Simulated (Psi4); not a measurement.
**HF/def2-SVP (core potential, sweep point 2) run of HI (hydrogen iodide)**

Aim: the vertical electron affinity of HI (hydrogen iodide) at HF/def2-SVP (core potential, sweep point 2), from 2 runs. 

The results are computed with Psi4 1.11.

**What is known from experiment.**

Hydrogen iodide is a heteronuclear diatomic molecule, described here as a gas by values taken from reference works.

The equilibrium H–I distance from microwave spectroscopy is $1.6090$ Å [9]. Other compilations give $1.608$ Å for the vapour [8] and $1.61$ Å, the latter resting mainly on molecular spectroscopy [7].

Infrared spectroscopy of the vapour places the H–I stretch at $2230\ \mathrm{cm^{-1}}$ [8]. The harmonic stretching constant, from a compilation of 1950, is $2309.53\ \mathrm{cm^{-1}}$ [15]. These are different quantities: anharmonicity puts the observed transition about $80\ \mathrm{cm^{-1}}$ below the harmonic constant, and it is the latter that corresponds to a frequency obtained from the curvature of the potential at its minimum.

For dissociation into gaseous hydrogen and iodine atoms at $298$ K, compiled thermochemical data give $71.3\ \mathrm{kcal\,mol^{-1}}$ [1]. A bond enthalpy at the same temperature, compiled from spectroscopic or mass-spectrometric work, is $71.4 \pm 0.2\ \mathrm{kcal\,mol^{-1}}$ [2], and a further tabulated bond energy is $70.5\ \mathrm{kcal\,mol^{-1}}$ [3]. Relative to a static well depth computed without spin–orbit coupling, the dissociation enthalpy at $298$ K is lowered by roughly $7\ \mathrm{kcal\,mol^{-1}}$ through the spin–orbit stabilisation of the free iodine atom and by roughly $3\ \mathrm{kcal\,mol^{-1}}$ through zero-point motion, while thermal terms raise it by roughly $1\ \mathrm{kcal\,mol^{-1}}$.

The enthalpy of formation of the gas from the elements, with solid iodine as the reference state, is positive. Values at $298$ K are $25.94\ \mathrm{kJ\,mol^{-1}}$ [4] and $25.9\ \mathrm{kJ\,mol^{-1}}$ [5]; another compilation gives a standard value of $26.50 \pm 0.1\ \mathrm{kJ\,mol^{-1}}$ [6]. The difference of about $0.6\ \mathrm{kJ\,mol^{-1}}$ exceeds the uncertainty quoted with the last figure, which is the one to prefer; the two lower values are outdated.

The electric dipole moment is small, with listed magnitudes of $0.45$ D [10] and $0.44$ D [12]. A value in SI units, $1.47 \times 10^{-30}\ \mathrm{C\,m}$ [11], also corresponds to $0.44$ D.

The mean polarisability, expressed as a volume, is $5.45$ Å$^3$ in one compilation [11] and $5.40$ Å$^3$ in an older one [13]. Molar refraction gives $5.12$ Å$^3$ [14], an older value that is somewhat low.

In the deuterated molecule DI, the nuclear quadrupole coupling of $^{127}\mathrm{I}$ has an absolute value of $1823$ MHz [16].

Sources

[1] a printed reference work, on bond dissociation energies of gaseous molecules
[2] a printed reference work, on ionic radii and diatomic bond strengths tables
[3] a printed reference work, on bond properties of heteronuclear diatomic molecules
[4] a printed reference work, on standard thermodynamic data of elements and compounds
[5] a printed reference work, on standard enthalpies of formation of common compounds
[6] a printed reference work, on standard thermodynamic data of inorganic substances
[7] a printed reference work, on bond energies and bond lengths of simple molecules
[8] a printed reference work, on XH stretching frequencies of simple hydrides
[9] a printed reference work, on bond lengths and angles of gas-phase inorganic molecules
[10] a printed reference work, on molecular shape, bond polarity and dipole moments
[11] a printed reference work, on molecular dipole moments, polarizabilities and electron affinities
[12] a printed reference work, on bond lengths and dipole moments of small molecules
[13] a printed reference work, on heats of formation and intermolecular forces of molecules
[14] a printed reference work, on dipole moments and polarizabilities of small molecules
[15] a printed reference work, on vibrational spectra and constants of diatomic molecules
[16] a printed reference work, on nuclear quadrupole coupling in diatomic halides

This is context; the session makes no direct comparison.

## 1. The structure to begin with

The species is HI (2 atoms), meant as a singlet with charge 0. SMILES: `I`. The coordinates come from a PBE0-D4/def2-TZVP relaxation.

Bond lengths: I1–H2 1.610 Å.

## 2. A single-point energy at HF/def2-SVP (core potential, sweep point 2)

Contents of input.inp:

```
memory 1600 mb

molecule {
  0 1
  I     -0.683900     0.245800    -0.346200
  H      0.683900    -0.245800     0.346200
  symmetry c1
}

set {
  basis     def2-SVP
  reference rhf
  puream    true
  scf_type  pk
}

e, wfn = energy('hf', return_wfn=True)
print_variables()
```

On the command line:

```console
$ psi4 input.inp input.out -n 1
```

input.out:

```text
[...]
    !!!  WARNING: ECP capability is in beta. Please check occupations closely.  !!!
[...]
  Running in c1 symmetry.
[...]
  Nuclear repulsion =    8.217251164594737
[...]
  Multiplicity = 1
[...]
  Nalpha       = 13
  Nbeta        = 13
[...]
    Number of basis functions: 31
[...]
   @RHF iter   1:  -297.17321200686609   -3.62305e+00   1.00204e-02 ADIIS/DIIS
[...]
   @RHF iter   7:  -297.23152576656707   -7.71331e-09   2.46855e-07 DIIS
[...]
    Orbital Energies [Eh]
    ---------------------
    Doubly Occupied:
       1A     -7.747231     2A     -5.603898     3A     -5.591431
       4A     -5.591431     5A     -2.300049     6A     -2.293611
       7A     -2.293611     8A     -2.281003     9A     -2.281003
      10A     -0.914964    11A     -0.531018    12A     -0.384218
      13A     -0.384218
[...]
  @RHF Final Energy:  -297.23152576656707
   => Energetics <=
    Nuclear Repulsion Energy =              8.2172511645947370
    One-Electron Energy =                -534.5021762969408883
    Two-Electron Energy =                 229.0533993657791143
    Total Energy =                       -297.2315257665670742
[...]
 Multipole Moments:
 ------------------------------------------------------------------------------------
     Multipole            Electronic (a.u.)      Nuclear  (a.u.)        Total (a.u.)
 ------------------------------------------------------------------------------------
 L = 1.  Multiply by 2.5417464519 to convert [e a0] to [Debye]
 Dipole X            :         -0.0000006           -0.0000000           -0.0000006
 Dipole Y            :          0.0000004            0.0000000            0.0000004
 Dipole Z            :         -2.1561474            2.4191337            0.2629863
 Magnitude           :                                                    0.2629863
[...]
```

Wall time 1.6 s (1 thread of AMD EPYC 9R45 (Zen 5), shared host); peak memory 0.18 GiB.

## 3. The doublet anion at the same level

Contents of calc.dat:

```
memory 1600 MB

molecule geom {
  -1 2
  I     -0.683900     0.245800    -0.346200
  H      0.683900    -0.245800     0.346200
  symmetry c1
}

set {
  basis def2-SVP
  reference uhf
  puream true
  scf_type pk
  maxiter 150
}

E, wfn = energy('scf', return_wfn=True)
print_variables()
```

On the command line:

```console
$ psi4 -n 1 calc.dat calc.out
```

calc.out:

```text
[...]
    !!!  WARNING: ECP capability is in beta. Please check occupations closely.  !!!
[...]
  Running in c1 symmetry.
[...]
  Nuclear repulsion =    8.217251164594737
[...]
  Multiplicity = 2
[...]
  Nalpha       = 14
  Nbeta        = 13
[...]
    Number of basis functions: 31
[...]
   @UHF iter   1:  -297.00226298006811   -3.45210e+00   1.44081e-02 DIIS/ADIIS
[...]
   @UHF iter   9:  -297.15124210503353   -2.08449e-08   5.22426e-07 DIIS
[...]
   @S^2 Observed:                7.570523717E-01
[...]
    Orbital Energies [Eh]
    ---------------------
    Alpha Occupied:
       1A     -7.469082     2A     -5.322226     3A     -5.314729
       4A     -5.314729     5A     -2.018586     6A     -2.012850
       7A     -2.012850     8A     -2.006654     9A     -2.006654
      10A     -0.657694    11A     -0.303574    12A     -0.137997
      13A     -0.137997    14A      0.061354
    Alpha Virtual:
      15A      0.645757    16A      0.703056    17A      0.794054
      18A      0.794054    19A      0.839909    20A      0.839909
      21A      0.861139    22A      0.861139    23A      0.885797
      24A      1.190011    25A      1.994096    26A      1.994096
[...]
  @UHF Final Energy:  -297.15124210503353
   => Energetics <=
    Nuclear Repulsion Energy =              8.2172511645947370
    One-Electron Energy =                -541.5322892036231224
    Two-Electron Energy =                 236.1637959339949191
    Total Energy =                       -297.1512421050334751
  UHF NO Occupations:
  HONO-2 :   12  A 1.9998915
  HONO-1 :   13  A 1.9967716
[...]
 Multipole Moments:
 ------------------------------------------------------------------------------------
     Multipole            Electronic (a.u.)      Nuclear  (a.u.)        Total (a.u.)
 ------------------------------------------------------------------------------------
 L = 1.  Multiply by 2.5417464519 to convert [e a0] to [Debye]
 Dipole X            :          0.0000000           -0.0000000            0.0000000
 Dipole Y            :         -0.0000000            0.0000000           -0.0000000
 Dipole Z            :         -3.1569256            2.4191337           -0.7377919
 Magnitude           :                                                    0.7377919
[...]
```

Wall time 1.6 s (1 thread of AMD EPYC 9R45 (Zen 5), shared host); peak memory 0.18 GiB.

## 4. Results

At HF/def2-SVP (core potential, sweep point 2):

| quantity | value |
| --- | --- |
| singlet HI: total energy | -297.23153 Eh |
| singlet HI: dipole moment | 0.67 D |
| singlet HI: HOMO energy | -10.46 eV |
| singlet HI: LUMO energy | 2.69 eV |
| singlet HI: HOMO–LUMO gap | 13.15 eV |
| doublet anion: total energy | -297.15124 Eh |
| doublet anion: HOMO energy (highest over α and β) | 1.67 eV |
| doublet anion: LUMO energy (lowest over α and β) | 10.78 eV |
| doublet anion: ⟨S²⟩ | 0.757 |
| vertical electron affinity (to the doublet anion) | -2.185 eV |

What this shows: The anion lies 2.18 eV (211 kJ/mol) above the neutral: the electron isn't bound at this level, and such a value depends on the basis. Without diffuse functions anions come out too high. Hartree–Fock misses the correlation that binds many anions. The HOMO (doublet anion) lies at positive energy, 1.67 eV: the electron is unbound at this level or held by a compact basis; values depend on the basis.
